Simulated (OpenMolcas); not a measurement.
# A workflow on PH (SMILES [PH])

Aim: a series of 9 runs (ROHF/pcseg-0, CASSCF(6,5)/pcseg-0, CASPT2(6,5)/pcseg-0, CASPT2[IPEA 0](6,5)/pcseg-0, SC-NEVPT2(6,5)/pcseg-0, PC-NEVPT2(6,5)/pcseg-0, MC-PDFT[tPBE](6,5)/pcseg-0, MRCI(6,5)/pcseg-0, and more) of PH. 

Program for the calculation: OpenMolcas 26.06.

**What is known from experiment.**

The values here are for the free PH radical in the gas phase and its deuterated form PD, all taken from reference works. For the X ³Σ⁻ ground state, an equilibrium P–H bond length of 1.422 Å is tabulated [2]. Rotational analysis of the emission bands of ³¹P²H gives r₀ = 1.429 Å in the same state and 1.461 Å in the excited A ³Π state [3], so the bond lengthens by 0.032 Å on excitation. The r₀ values are effective lengths for the lowest vibrational level and include zero-point motion, which makes them longer than the equilibrium length by roughly 0.01 Å.

The rotational constants B₀, from the electronic emission spectrum, are 8.412 cm⁻¹ (X ³Σ⁻) and 8.025 cm⁻¹ (A ³Π) for ³¹P¹H, and 4.363 and 4.175 cm⁻¹ for the same two states of ³¹P²H [3]. Deuteration nearly halves B₀ because it almost doubles the reduced mass, while the drop from X to A in both isotopologues reflects the longer bond of the excited state. These constants also refer to the lowest vibrational level, and so lie slightly below the equilibrium constants.

The harmonic frequency ωₑ of the ground state is tabulated as 2380 cm⁻¹ [2], but this is an old value, and later measurements give about 2365 cm⁻¹. The electron affinity of the neutral radical is 1.03 eV [1].

Sources

[1] a printed reference work, on molecular dipole moments, polarizabilities and electron affinities
[2] a printed reference work, on ab initio calculations of small molecule properties
[3] a printed reference work, on spectroscopic constants of diatomic molecules

The runs below aren't set against these values.

### 1 The system as given

The species is PH (2 atoms), meant as a triplet with charge 0. SMILES: `[PH]`. The P1–H2 distance was set to 2.500 Å, away from the relaxed value.

### 2 A single-point energy at ROHF/pcseg-0 (run 1)

Input file coord.xyz:

```xyz
2

P      0.000000     0.000000    -1.085820
H      0.000000     0.000000     1.413680
```

Input file step1.inp:

```
* HP Hartree-Fock

&GATEWAY
 BasLib
 $CurrDir
 Coord
 coord.xyz
 Basis
 pcseg-0
 Group
 NoSym

&SEWARD

&SCF
 UHF
 Spin
 3
 PrOrbitals
 1 1

&RASSCF
 FileOrb
 $Project.UnaOrb
 Spin
 3
 Nactel
 2 0 0
 Inactive
 7
 Ras2
 2
 OutOrbitals
 Canonical
 OrbListing
 Nothing
```

The basis set pcseg-0 is read from a file made from the Basis Set Exchange's data (not shown).

Command:

```console
$ export MOLCAS_MEM=1860
$ pymolcas step1.inp > step1.log
```

The program printed:

```text
--- Start Module: gateway ---
[...]
--- Stop Module: gateway /rc=_RC_ALL_IS_WELL_ ---
[...]
      Basis functions           15
[...]
--- Start Module: scf ---
[...]
       Convergence after  21 Iterations
[...]
::    Total SCF energy                               -340.7540498172
[...]
      Total spin, S                                     1.2346386698
[...]
--- Stop Module: scf /rc=_RC_ALL_IS_WELL_ ---
--- Start Module: rasscf ---
[...]
      Number of active orbitals                  2
[...]
      Spin quantum number                      1.0
[...]
      Active orbitals                            2
[...]
      Number of CSFs                             1
[...]
      Number of root(s) required                 1
[...]
      Convergence after  9 iterations
[...]
      printout of CI-coefficients larger than  0.05 for root  1
      energy=    -340.732157
      conf/sym  11     Coeff  Weight
             1  uu   1.00000 1.00000
      Natural orbitals and occupation numbers for root  1
      sym 1:   1.000000   1.000000
      ************************************************************************************************************************
      *                                                    Final results                                                     *
[...]
::    RASSCF root number  1 Total energy:   -340.73215742
[...]
      Total electronic charge=   16.000000
      Total            charge=   -0.000000
[...]
      Dipole Moment (debye):
      Origin of the operator (angstrom)=    0.0000    0.0000   -1.0071
                   X=  2.0359E-15               Y= -2.3306E-15               Z= -1.5437E+00           Total=  1.5437E+00
      Quadrupole Moment (debye*angstrom):
[...]
--- Stop Module: rasscf /rc=_RC_ALL_IS_WELL_ ---
[...]
```

It took 1.6 s on 1 thread of Intel Xeon 6975P-C (Granite Rapids), shared host; peak memory 0.37 GiB.

### 3 A single-point energy at CASSCF(6,5)/pcseg-0 (run 2)

coord.xyz is that of step 2.

Input file step2.input:

```
* HP CASSCF

&GATEWAY
 BasLib=$CurrDir
 Coord=coord.xyz
 Basis=pcseg-0
 Group=NoSym

&SEWARD

&RASSCF
 FileOrb=$CurrDir/step1.RasOrb
 Spin=3
 Nactel=6 0 0
 Inactive=5
 Ras2=5
 OrbListing=Nothing
```

The basis set pcseg-0 is read from a file made from the Basis Set Exchange's data (not shown).

Command:

```console
$ export MOLCAS_MEM=1860
$ pymolcas step2.input > step2.log
```

The program printed:

```text
--- Start Module: gateway ---
[...]
--- Stop Module: gateway /rc=_RC_ALL_IS_WELL_ ---
--- Start Module: seward ---
[...]
      Basis functions           15
--- Stop Module: seward /rc=_RC_ALL_IS_WELL_ ---
--- Start Module: rasscf ---
[...]
      Number of active orbitals                  5
[...]
      Spin quantum number                      1.0
[...]
      Active orbitals                            5
[...]
      Number of CSFs                            45
[...]
      Number of root(s) required                 1
[...]
      Convergence after  7 iterations
[...]
      printout of CI-coefficients larger than  0.05 for root  1
      energy=    -340.805045
      conf/sym  11111     Coeff  Weight
             1  22uu0  -0.85871 0.73739
             8  2uduu  -0.23899 0.05712
            14  2uudu   0.13798 0.01904
            15  2uuud   0.19473 0.03792
            30  20uu2   0.38415 0.14757
      Natural orbitals and occupation numbers for root  1
      sym 1:   1.998565   1.590558   1.000000   1.000000   0.410877
      ************************************************************************************************************************
      *                                                    Final results                                                     *
[...]
::    RASSCF root number  1 Total energy:   -340.80504481
[...]
      Total electronic charge=   16.000000
      Total            charge=   -0.000000
[...]
      Dipole Moment (debye):
      Origin of the operator (angstrom)=    0.0000    0.0000   -1.0071
                   X= -2.6525E-15               Y=  1.5144E-14               Z= -3.6304E-01           Total=  3.6304E-01
      Quadrupole Moment (debye*angstrom):
[...]
--- Stop Module: rasscf /rc=_RC_ALL_IS_WELL_ ---
[...]
```

Run time: 1.2 s. Hardware: 1 thread of Intel Xeon 6975P-C (Granite Rapids), shared host; peak memory 0.37 GiB.

Runs 3 to 7 aren't shown in full; the table further down has their settings and results.

### 4 The energy at MRCI(6,5)/pcseg-0 (run 8)

coord.xyz is that of step 3.

Input file step8.input:

```
* HP MRCI
&GATEWAY
BasLib=$CurrDir
Coord=coord.xyz
Basis=pcseg-0
Group=NoSym
&SEWARD
&RASSCF
FileOrb=$CurrDir/step2.RasOrb
Spin=3
Nactel=6 0 0
Inactive=5
Ras2=5
OrbListing=Nothing
&MOTRA
LumOrb
Frozen=5
&GUGA
Electrons=6
Spin=3
Inactive=0
Active=5
CIAll=1
&MRCI
SDCI
```

The basis set pcseg-0 is read from a file made from the Basis Set Exchange's data (not shown).

Command:

```console
$ export MOLCAS_MEM=1860
$ pymolcas step8.input > step8.log
```

The program printed:

```text
[...]
      Basis functions           15
[...]
      Number of active orbitals                  5
[...]
      Spin quantum number                      1.0
[...]
      Active orbitals                            5
[...]
      Number of CSFs                            45
[...]
      Number of root(s) required                 1
[...]
      Convergence after  4 iterations
[...]
      printout of CI-coefficients larger than  0.05 for root  1
      energy=    -340.805045
      conf/sym  11111     Coeff  Weight
             1  22uu0  -0.85871 0.73739
             8  2uduu  -0.23899 0.05712
            14  2uudu   0.13798 0.01904
            15  2uuud   0.19473 0.03792
            30  20uu2   0.38415 0.14757
      Natural orbitals and occupation numbers for root  1
      sym 1:   1.998565   1.590558   1.000000   1.000000   0.410877
      ************************************************************************************************************************
      *                                                    Final results                                                     *
[...]
::    RASSCF root number  1 Total energy:   -340.80504481
[...]
      Dipole Moment (debye):
      Origin of the operator (angstrom)=    0.0000    0.0000   -1.0071
                   X=  3.2148E-15               Y=  6.5541E-15               Z= -3.6304E-01           Total=  3.6304E-01
      Quadrupole Moment (debye*angstrom):
[...]
       (But an ACPF correction will be computed)
       USE THE DEFAULT ACPF G-VALUE GFAC=  0.33333333333333331
[...]
                      CI ENERGY:  -340.82325559
[...]
                ACPF CORRECTION:    -0.00012460
[...]
      Total electronic charge=   16.000000
      Total            charge=   -0.000000
[...]
     ACPF CORRECTION:     -0.00012460
[...]
  CI State   1     Total energy:   -340.82325559     QDav:     -0.00018754     QACPF:     -0.00012460
[...]
```

Wall time 1.2 s (1 thread of Intel Xeon 6975P-C (Granite Rapids), shared host); peak memory 0.37 GiB.

### 5 The energy at MRACPF(6,5)/pcseg-0 (run 9)

coord.xyz is that of step 4.

Input file step9.input:

```
&GATEWAY
 BasLib=$CurrDir
 Coord=coord.xyz
 Basis=pcseg-0
 Group=NoSym

&SEWARD

&RASSCF
 FileOrb=$CurrDir/step2.RasOrb
 Spin=3
 Nactel=6 0 0
 Inactive=5
 Ras2=5
 OrbListing=Nothing

&MOTRA
 LumOrb
 Frozen=5

&GUGA
 Electrons=6
 Spin=3
 Inactive=0
 Active=5
 CIAll=1

&MRCI
 ACPF
```

The basis set pcseg-0 is read from a file made from the Basis Set Exchange's data (not shown).

Command:

```console
$ export MOLCAS_MEM=1860
$ pymolcas step9.input > step9.log
```

The program printed:

```text
--- Start Module: gateway ---
[...]
      Basis functions           15
[...]
      Number of active orbitals                  5
[...]
      Spin quantum number                      1.0
[...]
      Active orbitals                            5
[...]
      Number of CSFs                            45
[...]
      Number of root(s) required                 1
[...]
      Convergence after  4 iterations
[...]
      printout of CI-coefficients larger than  0.05 for root  1
      energy=    -340.805045
      conf/sym  11111     Coeff  Weight
             1  22uu0  -0.85871 0.73739
             8  2uduu  -0.23899 0.05712
            14  2uudu   0.13798 0.01904
            15  2uuud   0.19473 0.03792
            30  20uu2   0.38415 0.14757
      Natural orbitals and occupation numbers for root  1
      sym 1:   1.998565   1.590558   1.000000   1.000000   0.410877
      ************************************************************************************************************************
      *                                                    Final results                                                     *
[...]
::    RASSCF root number  1 Total energy:   -340.80504481
[...]
      Dipole Moment (debye):
      Origin of the operator (angstrom)=    0.0000    0.0000   -1.0071
                   X=  3.2148E-15               Y=  6.5541E-15               Z= -3.6304E-01           Total=  3.6304E-01
      Quadrupole Moment (debye*angstrom):
[...]
--- Start Module: guga ---
[...]
       USE THE DEFAULT ACPF G-VALUE GFAC=  0.33333333333333331
[...]
    MR ACPF CALCULATION.
[...]
            REFERENCE CI ENERGY:  -340.80504481
[...]
        ACPF CORRELATION ENERGY:    -0.01833630
                    ACPF ENERGY:  -340.82338110
[...]
      Total electronic charge=   16.000000
      Total            charge=    0.000000
[...]
  ACPF State   1     Total energy:   -340.82338110
[...]
```

It took 1.2 s on 1 thread of Intel Xeon 6975P-C (Granite Rapids), shared host; peak memory 0.37 GiB.

### 6 All runs side by side

| run | level | active rule | inactive | energy (Eh) | dipole moment (D) of the reference | wall time |
| --- | --- | --- | --- | --- | --- | --- |
| 1 | ROHF/pcseg-0 | – | – | -340.732157 | 1.54 | 1.6 s |
| 2 | CASSCF(6,5)/pcseg-0 | full valence | 5 | -340.805045 | 0.36 | 1.2 s |
| 3 | CASPT2(6,5)/pcseg-0 | full valence | 5 | -340.819471 | 0.36 | 1.1 s |
| 4 | CASPT2[IPEA 0](6,5)/pcseg-0 | full valence | 5 | -340.820362 | 0.36 | 1.1 s |
| 5 | SC-NEVPT2(6,5)/pcseg-0 | full valence | 5 | -340.817772 | 0.36 | 1.1 s |
| 6 | PC-NEVPT2(6,5)/pcseg-0 | full valence | 5 | -340.817859 | 0.36 | 1.1 s |
| 7 | MC-PDFT[tPBE](6,5)/pcseg-0 | full valence | 5 | -341.222327 | 0.36 | 1.2 s |
| 8 | MRCI(6,5)/pcseg-0 | full valence | 5 | -340.823256 | 0.36 | 1.2 s |
| 9 | MRACPF(6,5)/pcseg-0 | full valence | 5 | -340.823381 | 0.36 | 1.2 s |

### 7 Outcome

```
                                                  quantity          value
                  run 9, MRACPF(6,5)/pcseg-0: total energy  -340.82338 Eh
run 9, MRACPF(6,5)/pcseg-0: dipole moment (CASSCF density)         0.36 D
```

Below the ROHF energy at the same shape and in the same basis (pcseg-0): CASSCF(6,5) -72.9 mEh; CASPT2(6,5) -87.3 mEh; CASPT2[IPEA 0](6,5) -88.2 mEh; SC-NEVPT2(6,5) -85.6 mEh; PC-NEVPT2(6,5) -85.7 mEh; MRCI(6,5) -91.1 mEh. Active-space methods hold only the correlation inside their space unless a perturbation or CI step follows. All runs together took 11 s, the longest 1.6 s.
